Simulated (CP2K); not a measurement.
# AsH3 (arsine) at SOS-MP2/ccGRB-T (density fitting, core potential, minimax 0, ngrids 4, quadrature points 8)

Aim: the energy difference between two shapes of AsH3 (arsine) at SOS-MP2/ccGRB-T (density fitting, core potential, minimax 0, ngrids 4, quadrature points 8), from 2 runs. 

The calculation is run with CP2K 2026.2.

2 further runs of the same task are left out: 1 that didn't finish, 1 set aside as unsound or not needed. Runs told in other sessions of the task aren't counted.

**What is known from experiment.**

The values below, all compiled in reference works, refer to gaseous AsH₃ unless AsD₃ is named. The equilibrium As–H distance from microwave and infrared spectroscopy is 1.511 Å, with an equilibrium H–As–H angle of 92.1° [7]; this geometry is the direct counterpart of an optimised structure. Other compiled distances are 152 pm [6] and 1.5192 ± 0.002 Å, the latter being the lower end of a reported range [5]. Other values for the angle are 91.8° [8] and 91.6° [9]. A rotational constant of 3.723 cm⁻¹ is also listed [15], but it is an old value and lies below the usual B₀, near 3.75 cm⁻¹. The dipole moment is given as 0.22 D [13], which agrees with the usual value, and as 0.20 D [14], which is slightly low. The ⁷⁵As quadrupole coupling constant e²Qq is −160.1 ± 0.4 MHz in AsH₃ and −165.9 ± 0.4 MHz in AsD₃ [13]. Both are old values, and later work on AsH₃ gives a magnitude larger by roughly 2 to 3 MHz, well outside the quoted uncertainty.

The fundamentals of AsH₃ are listed as ν₁ = 2116, ν₂ = 905, ν₃ = 2123 and ν₄ = 1003 cm⁻¹ [13]. A second set, from infrared and Raman spectra of the gas, has ν₁ = 2122, ν₂ = 906 and ν₄ = 1005 cm⁻¹ [12]. For ν₁ the lower value is the closer to modern work, while both values of ν₄ are a few cm⁻¹ too high. For AsD₃ the fundamentals are ν₁ = 1523, ν₂ = 660, ν₃ = 1529 and ν₄ = 714 cm⁻¹ [13]. Anharmonicity matters most for the stretches: harmonic frequencies should lie above the observed ones by roughly 90 cm⁻¹ in AsH₃ and by about half as much in AsD₃. Ultraviolet photoelectron spectroscopy gives two sets of energies for ionisation from the 2a₁ orbital, which leaves the ion in its ²A₁ state. The adiabatic values are 9.89 ± 0.01 and 10.06 ± 0.03 eV, and the vertical ones 10.51 ± 0.01 and 10.58 ± 0.02 eV [11]. The adiabatic pair thus differs by 0.17 eV, far more than the stated uncertainties. For the ²E ion state the adiabatic and vertical energies are 11.9 ± 0.1 and 12.9 ± 0.1 eV [11]. The ultraviolet absorption of the neutral molecule has a maximum at 183 nm [10]. The enthalpy of formation from the elements at 298 K is 15.88 kcal/mol [1], also given as 15.9 kcal/mol [2]; at 0 K it is 17.70 kcal/mol [3]. The standard molar entropy at 298.15 K is 222.78 J/(mol K) [4]. The dissociation energy of the H₂As–H bond is listed as 319.2 kJ/mol [10], which is best read as a bond enthalpy near room temperature. A static well depth would be higher by roughly 20 kJ/mol, mainly because zero-point energy is lost when the bond breaks.

Sources

[1] a printed reference work, on standard thermochemical properties of inorganic compounds
[2] a printed reference work, on standard thermodynamic properties of elements and inorganic compounds
[3] a printed reference work, on standard thermochemical data for arsenic and barium compounds
[4] a printed reference work, on thermodynamic functions of common elements and compounds
[5] a printed reference work, on bonding and structure of organoarsenic and organoantimony compounds
[6] a printed reference work, on bonding and hybridisation in main-group hydrides
[7] a printed reference work, on gas-phase structures of small inorganic molecules
[8] a printed reference work, on bond lengths and angles of gas-phase molecules
[9] a printed reference work, on XH stretching frequencies of simple hydrides
[10] a printed reference work, on structure and properties of AH3 type molecules
[11] a printed reference work, on ultraviolet photoelectron ionization energies of small molecules
[12] a printed reference work, on spectroscopy and analysis of organoarsenic and related compounds
[13] a printed reference work, on properties of arsenic, antimony and bismuth trihydrides
[14] a printed reference work, on dipole moments and liquid properties of inorganic substances
[15] a printed reference work, on rotational constants and geometries of four-atomic molecules

The runs below aren't set against these values.

## (1) The molecule

AsH3 has 4 atoms, charge 0, and is taken as a singlet. As SMILES, `[AsH3]`. Geometry: relaxed at PBE0-D4/def2-TZVP.

Bond lengths: As1–H2 1.522 Å, As1–H3 1.522 Å, As1–H4 1.522 Å. Angles: H2–As1–H3 92.0°, H2–As1–H4 92.0°, H3–As1–H4 92.0°.

## (2) A single-point energy at SOS-MP2/ccGRB-T (density fitting, core potential, minimax 0, ngrids 4, quadrature points 8)

run.inp

```
&GLOBAL
    PROJECT_NAME run
    RUN_TYPE ENERGY
    PRINT_LEVEL MEDIUM
&END GLOBAL

&FORCE_EVAL
    METHOD Quickstep
    &DFT
        BASIS_SET_FILE_NAME BASIS_ccGRB_UZH
        POTENTIAL_FILE_NAME POTENTIAL_UZH
        AUTO_BASIS RI_AUX LARGE
        SORT_BASIS EXP
        # Quickstep
        &QS
            METHOD GPW
            EPS_DEFAULT 1.0E-10
        &END QS
        # real-space grids
        &MGRID
            CUTOFF 320
            REL_CUTOFF 40
            NGRIDS 4
        &END MGRID
        &POISSON
            PERIODIC NONE
            POISSON_SOLVER WAVELET
        &END POISSON
        # self-consistent field
        &SCF
            SCF_GUESS ATOMIC
            EPS_SCF 5.0E-07
            MAX_SCF 150
            ADDED_MOS 10
            &DIAGONALIZATION
                ALGORITHM STANDARD
            &END DIAGONALIZATION
            &MIXING
                METHOD DIRECT_P_MIXING
                ALPHA 0.4
            &END MIXING
        &END SCF
        # functional
        &XC
            &XC_FUNCTIONAL NONE
            &END XC_FUNCTIONAL
            &HF
                FRACTION 1
                &SCREENING
                    EPS_SCHWARZ 1.0E-09
                &END SCREENING
                &MEMORY
                    MAX_MEMORY 1050
                &END MEMORY
            &END HF
            &WF_CORRELATION
                &RI_SOS_MP2
                    QUADRATURE_POINTS 8
                &END RI_SOS_MP2
                SCALE_S 1.3
                MEMORY 900
                &INTEGRALS
                    ERI_METHOD OS
                &END INTEGRALS
                &LOW_SCALING
                &END LOW_SCALING
            &END WF_CORRELATION
        &END XC
        &PRINT
            &MOMENTS
                PERIODIC F
                REFERENCE COM
                MAX_MOMENT 1
            &END MOMENTS
            &MO ON
                ENERGIES T
                OCCUPATION_NUMBERS T
                NDIGITS 6
                &EACH
                    QS_SCF 0
                &END EACH
                ADD_LAST NUMERIC
            &END MO
            &HIRSHFELD OFF
            &END HIRSHFELD
        &END PRINT
    &END DFT
    &SUBSYS
        &CELL
            ABC 9 9 9
            PERIODIC NONE
        &END CELL
        &COORD
            As     4.351250     5.025200     4.011550
            H      4.916950     5.167900     5.416950
            H      3.499050     3.832100     4.418650
            H      5.500950     4.125100     3.583050
        &END COORD
        &KIND As
            BASIS_SET ccGRB-T-q5
            POTENTIAL GTH-PBE0-q5
        &END KIND
        &KIND H
            BASIS_SET ccGRB-T-q1
            POTENTIAL GTH-PBE0-q1
        &END KIND
    &END SUBSYS
&END FORCE_EVAL
```

Launch:

```console
$ OMP_NUM_THREADS=1 cp2k.psmp -i run.inp -o run.out
```

What it wrote (excerpt; [...] marks lines left out):

```text
CP2K| version string:                                       CP2K version 2026.2
[...]
 GLOBAL| Method name                                                        CP2K
[...]
 GLOBAL| Run type                                                         ENERGY
[...]
 DFT| Spin restricted Kohn-Sham (RKS) calculation                            RKS
 DFT| Multiplicity                                                             1
[...]
 DFT| Charge                                                                   0
[...]
 QS| Method:                                                                 GPW
[...]
 QS| Density cutoff [a.u.]:                                                160.0
[...]
 QS| Relative density cutoff [a.u.]:                                        20.0
[...]
                             - Atoms:                                          4
[...]
                             - Spherical basis functions:                     71
[...]
 Number of electrons:                                                          8
[...]
     1 P_Mix/Diag. 0.40E+00    1.6     0.53849804        -7.5186855187 -7.52E+00
[...]
    13 DIIS/Diag.  0.31E-06    0.3     0.00000025        -7.8409546700 -1.11E-12
  *** SCF run converged in    13 steps ***
[...]
  Overlap energy of the core charge distribution:               0.00000084015480
  Self energy of the core charge distribution:                -18.02481371866439
  Core Hamiltonian energy:                                      4.44865334095573
  Hartree energy:                                               8.10426456709091
  Exchange-correlation energy:                                  0.00000000000000
  Hartree-Fock Exchange energy:                                -2.36905969956328
  Total energy:                                                -7.84095467002623
[...]
                     Mulliken Population Analysis
 #  Atom  Element  Kind  Atomic population                           Net charge
       1     As       1          5.235871                             -0.235871
       2     H        2          0.921377                              0.078623
       3     H        2          0.921362                              0.078638
       4     H        2          0.921390                              0.078610
 # Total charge                              8.000000                  0.000000
[...]
  Dipole moment [Debye]
    X=  0.9370954E-01 Y= -0.2119502E+00 Z=  0.1503590E+00  Total=      0.2762466
[...]
 ENERGY| Total FORCE_EVAL ( QS ) energy [hartree]             -8.017067627589933
[...]
```

Run time: 7.5 s. Hardware: 1 thread of Arm Neoverse V2, shared host; peak memory 0.48 GiB.

## (3) The distorted shape, same level

gas.inp

```
&GLOBAL
    PROJECT gas
    RUN_TYPE ENERGY
    PRINT_LEVEL MEDIUM
&END GLOBAL

&FORCE_EVAL
    METHOD QUICKSTEP
    &DFT
        BASIS_SET_FILE_NAME BASIS_ccGRB_UZH
        POTENTIAL_FILE_NAME POTENTIAL_UZH
        AUTO_BASIS RI_AUX LARGE
        SORT_BASIS EXP
        &QS
            METHOD GPW
            EPS_DEFAULT 1.0E-10
        &END QS
        &MGRID
            CUTOFF 320
            REL_CUTOFF 40
            NGRIDS 4
        &END MGRID
        &POISSON
            PERIODIC NONE
            POISSON_SOLVER WAVELET
        &END POISSON
        &SCF
            SCF_GUESS ATOMIC
            EPS_SCF 5.0E-07
            MAX_SCF 150
            ADDED_MOS 10
            &DIAGONALIZATION
                ALGORITHM STANDARD
            &END DIAGONALIZATION
            &MIXING
                METHOD DIRECT_P_MIXING
                ALPHA 0.4
            &END MIXING
        &END SCF
        &XC
            &XC_FUNCTIONAL NONE
            &END XC_FUNCTIONAL
            &HF
                FRACTION 1
                &SCREENING
                    EPS_SCHWARZ 1.0E-09
                &END SCREENING
                &MEMORY
                    MAX_MEMORY 1050
                &END MEMORY
            &END HF
            &WF_CORRELATION
                &RI_SOS_MP2
                    QUADRATURE_POINTS 8
                &END RI_SOS_MP2
                SCALE_S 1.3
                MEMORY 900
                &INTEGRALS
                    ERI_METHOD OS
                &END INTEGRALS
                &LOW_SCALING
                &END LOW_SCALING
            &END WF_CORRELATION
        &END XC
        &PRINT
            &MOMENTS
                PERIODIC F
                REFERENCE COM
                MAX_MOMENT 1
            &END MOMENTS
            &MO ON
                ENERGIES T
                OCCUPATION_NUMBERS T
                NDIGITS 6
                &EACH
                    QS_SCF 0
                &END EACH
                ADD_LAST NUMERIC
            &END MO
            &HIRSHFELD OFF
            &END HIRSHFELD
        &END PRINT
    &END DFT
    &SUBSYS
        &CELL
            ABC 9 9 9
            PERIODIC NONE
        &END CELL
        &COORD
            As     4.348474     5.104560     4.039625
            H      4.804322     5.143453     5.496146
            H      3.501766     3.856547     4.337220
            H      5.498234     4.176192     3.503854
        &END COORD
        &KIND As
            BASIS_SET ccGRB-T-q5
            POTENTIAL GTH-PBE0-q5
        &END KIND
        &KIND H
            BASIS_SET ccGRB-T-q1
            POTENTIAL GTH-PBE0-q1
        &END KIND
    &END SUBSYS
&END FORCE_EVAL
```

Launch:

```console
$ OMP_NUM_THREADS=1 cp2k.psmp -i gas.inp -o gas.out
```

What it wrote (excerpt; [...] marks lines left out):

```text
CP2K| version string:                                       CP2K version 2026.2
[...]
 GLOBAL| Method name                                                        CP2K
[...]
 GLOBAL| Run type                                                         ENERGY
[...]
 DFT| Spin restricted Kohn-Sham (RKS) calculation                            RKS
 DFT| Multiplicity                                                             1
[...]
 DFT| Charge                                                                   0
[...]
 QS| Method:                                                                 GPW
[...]
 QS| Density cutoff [a.u.]:                                                160.0
[...]
 QS| Relative density cutoff [a.u.]:                                        20.0
[...]
                             - Atoms:                                          4
[...]
                             - Spherical basis functions:                     71
[...]
 Number of electrons:                                                          8
[...]
     1 P_Mix/Diag. 0.40E+00    1.7     0.54877508        -7.4970140963 -7.50E+00
[...]
    14 DIIS/Diag.  0.14E-06    0.3     0.00000034        -7.8381084534 -9.32E-13
  *** SCF run converged in    14 steps ***
[...]
  Overlap energy of the core charge distribution:               0.00000056619812
  Self energy of the core charge distribution:                -18.02481371866439
  Core Hamiltonian energy:                                      4.40703985527753
  Hartree energy:                                               8.13227232248328
  Exchange-correlation energy:                                  0.00000000000000
  Hartree-Fock Exchange energy:                                -2.35260747873834
  Total energy:                                                -7.83810845344380
[...]
                     Mulliken Population Analysis
 #  Atom  Element  Kind  Atomic population                           Net charge
       1     As       1          5.233664                             -0.233664
       2     H        2          0.913690                              0.086310
       3     H        2          0.909415                              0.090585
       4     H        2          0.943231                              0.056769
 # Total charge                              8.000000                 -0.000000
[...]
 ENERGY| Total FORCE_EVAL ( QS ) energy [hartree]             -8.014698669255543
[...]
```

Run time: 8.1 s. Hardware: 1 thread of Arm Neoverse V2, shared host; peak memory 0.48 GiB.

## (4) Outcome

Level: SOS-MP2/ccGRB-T (density fitting, core potential, minimax 0, ngrids 4, quadrature points 8).

| quantity | value |
| --- | --- |
| first shape: total energy | -8.01707 Eh |
| first shape: dipole moment (of the density that the program reports) | 0.28 D |
| first shape: HOMO energy (Hartree–Fock orbitals) | -10.42 eV |
| first shape: LUMO energy (Hartree–Fock orbitals) | 3.62 eV |
| first shape: HOMO–LUMO gap (Hartree–Fock orbitals) | 14.04 eV |
| first shape: correlation energy | -176.1 mEh |
| distorted shape: total energy | -8.01470 Eh |
| distorted shape: dipole moment (of the density that the program reports) | 0.25 D |
| distorted shape: HOMO energy (Hartree–Fock orbitals) | -10.42 eV |
| distorted shape: LUMO energy (Hartree–Fock orbitals) | 3.38 eV |
| distorted shape: HOMO–LUMO gap (Hartree–Fock orbitals) | 13.80 eV |
| distorted shape: correlation energy | -176.6 mEh |
| energy change with the atoms displaced | 0.064 eV |

With the atoms displaced the energy rises by 0.06 eV (6.2 kJ/mol). The first shape isn't relaxed at this level, so the change isn't measured from a minimum.
